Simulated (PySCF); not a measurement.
# S2O (Disulfur monoxide): r2SCAN/STO-3G

What is the vertical ionisation energy of S2O (Disulfur monoxide) at r2SCAN/STO-3G? 

The calculation is run with PySCF 2.14.0.

17 further runs of the same task are left out: 8 that didn't finish, 9 set aside as unsound or not needed.

**Experimental background.**

The species is the bent gas-phase molecule with the atom order S–S–O; all the values are compiled ones from reference works. Its geometry comes from infrared and microwave spectroscopy and is given under several definitions of structure, which treat zero-point vibration differently and so need not coincide. The S–O distance is 1.45621 ± 0.00013 Å as the equilibrium value r_e, 1.4554 ± 0.0003 Å in the mass-dependent structure r_m^ρ, 1.4586 ± 0.0019 Å in the substitution structure r_s and 1.457 ± 0.015 Å in the effective structure r_0 [4]. These span about 0.003 Å, and the gap of 0.0008 Å between r_e and r_m^ρ exceeds their combined uncertainties. For comparison with a computed energy minimum, r_e is the appropriate S–O distance, since the other three are not defined at the minimum. The S–S distance is 1.8840 ± 0.0002 Å (r_m^ρ), 1.8852 ± 0.0022 Å (r_s) and 1.887 ± 0.012 Å (r_0) [4], three values that agree within their uncertainties. Of these, r_m^ρ is designed to approximate the equilibrium distance most closely, but the S–O results show that it can depart from r_e by more than its quoted error. The S–S–O angle depends little on the definition: it is 117.876 ± 0.004° at equilibrium, 117.89 ± 0.01° for r_m^ρ, 117.91 ± 0.17° for r_s and 118.01 ± 0.43° for r_0 [4], while another compilation gives an r_0 angle of 118° [3].

The rotational constants from rotational spectroscopy, in the A-reduction, are A = 41915.44 MHz, B = 5059.1 MHz and C = 4507.16 MHz [6]. A second compilation lists A₀ = 1.398 cm⁻¹, B₀ = 0.169 cm⁻¹ and C₀ = 0.150 cm⁻¹ for the ground vibrational level [3], and the two sets agree after conversion of units, to the digits given. With B and C close together and A much larger, the molecule is a near-prolate asymmetric top. The total electric dipole moment is 1.47 D [5]. The first ionisation energy of the SSO isomer is 10.584 ± 0.005 eV [2]. The enthalpy of formation of the ideal gas from the elements at 0 K is −12.75 ± 0.25 kcal/mol [1]. This enthalpy includes the molecule's zero-point energy, roughly 3 kcal/mol, which has to be added to a static electronic energy, with the corresponding terms for the elements, before the two are compared.

Sources

[1] a printed reference work, on enthalpies of formation of small gas molecules
[2] a printed reference work, on ionisation energies of gas-phase atoms and small molecules
[3] a printed reference work, on rotational constants and geometry of small molecules
[4] a printed reference work, on Structures of small inorganic molecules from spectroscopy
[5] a printed reference work, on electric dipole moments of small molecules
[6] a printed reference work, on rotational and centrifugal distortion constants of asymmetric rotors

This is context; the session makes no direct comparison.

### 1 The structure to begin with

The species is S2O (3 atoms), meant as a singlet with charge 0. As SMILES, `O=S=S`. The coordinates come from a GFN2-xTB relaxation.

Bond lengths: O1–S2 1.448 Å, S2–S3 1.909 Å. Angles: O1–S2–S3 114.6°.

### 2 A single-point energy at r2SCAN/STO-3G

Input file job.py:

```python
# Disulfur monoxide
from pyscf import gto, dft

molecule = gto.M(
    atom='O 0.431370 1.195520 0.483120; S 0.559470 -0.210460 0.159300; S -0.990830 -0.985060 -0.642420',
    max_memory=1860,
    basis='sto-3g',
    verbose=4,
)

mf = dft.RKS(molecule)
mf.xc = 'r2scan'
mf.conv_tol = 1e-10
mf.grids.level = 5
mf.kernel()
if not mf.converged:
    mf = mf.newton().run(mf.mo_coeff, mf.mo_occ)

energy = mf.e_tot
print('Final energy', energy)
```

Command:

```
$ OMP_NUM_THREADS=1 python job.py
```

Log:

```text
PySCF version 2.14.0

[INPUT] num. atoms = 3
[INPUT] num. electrons = 40
[INPUT] charge = 0
[INPUT] spin (= nelec alpha-beta = 2S) = 0
[INPUT] symmetry False subgroup None
[INPUT] Mole.unit = angstrom
[INPUT] Symbol           X                Y                Z      unit          X                Y                Z       unit  Magmom
[INPUT]  1 O      0.431370000000   1.195520000000   0.483120000000 AA    0.815171158354   2.259205376440   0.912964485300 Bohr   0.0
[INPUT]  2 S      0.559470000000  -0.210460000000   0.159300000000 AA    1.057245074910  -0.397711760176   0.301033371643 Bohr   0.0
[INPUT]  3 S     -0.990830000000  -0.985060000000  -0.642420000000 AA   -1.872397336003  -1.861493616264  -1.213997856943 Bohr   0.0

nuclear repulsion = 141.589658092164
number of shells = 13
number of NR pGTOs = 69
number of NR cGTOs = 23
basis = sto-3g
ecp = {}

[... 58 lines left out ...]
converged SCF energy = -861.567215458811
Final energy -861.5672154588112
```

It took 3.6 s on 1 thread of Arm Neoverse V2, shared host; peak memory 0.21 GiB.

### 3 The doublet cation at the same level

Input file calc.py:

```python
from pyscf import gto, dft

system = gto.Mole()
system.atom = '''
O    0.431370   1.195520   0.483120
S    0.559470  -0.210460   0.159300
S   -0.990830  -0.985060  -0.642420
'''
system.verbose = 3
system.charge = 1
system.max_memory = 1860
system.spin = 1
system.basis = 'sto-3g'
system.build()

myscf = dft.UKS(system)
myscf.xc = 'r2scan'
myscf.conv_tol = 1e-10
myscf.grids.level = 5
myscf.kernel()
if not myscf.converged:
    myscf = myscf.newton().run(myscf.mo_coeff, myscf.mo_occ)

e_tot = myscf.e_tot
print('E(%s) = %.9f' % ('R2SCAN', e_tot))
```

Command:

```
$ OMP_NUM_THREADS=1 python calc.py
```

Log:

```text
WARN: HOMO -0.251986111437404 >= LUMO -0.251986111437407

converged SCF energy = -861.328786959122  <S^2> = 0.84685922  2S+1 = 2.0946209
E(R2SCAN) = -861.328786959
```

Wall time 9 s (1 thread of Arm Neoverse V2, shared host); peak memory 0.23 GiB.

### 4 What came out

Level: r2SCAN/STO-3G.

| quantity | value |
| --- | --- |
| singlet S2O: total energy | -861.56722 Eh |
| singlet S2O: dipole moment | 1.21 D |
| singlet S2O: HOMO energy | -1.98 eV |
| singlet S2O: LUMO energy | -0.47 eV |
| singlet S2O: HOMO–LUMO gap | 1.51 eV |
| doublet cation: total energy | -861.32879 Eh |
| doublet cation: HOMO energy (highest over α and β) | -11.97 eV |
| doublet cation: LUMO energy (lowest over α and β) | -10.78 eV |
| doublet cation: ⟨S²⟩ | 0.847 |
| vertical ionisation energy (to the doublet cation) | 6.488 eV |

What this shows: The vertical ionisation energy comes to 6.49 eV (626 kJ/mol). The negative HOMO energy of the first species, 1.98 eV, lies 4.51 eV below that difference. In a minimal basis such a difference can be off by several eV, whatever the method. Mulliken charges (singlet S2O) run from -0.33 on O1 to +0.47 on S2; they depend strongly on the basis. Mulliken charges (doublet cation) run from -0.13 on O1 to +0.71 on S2.
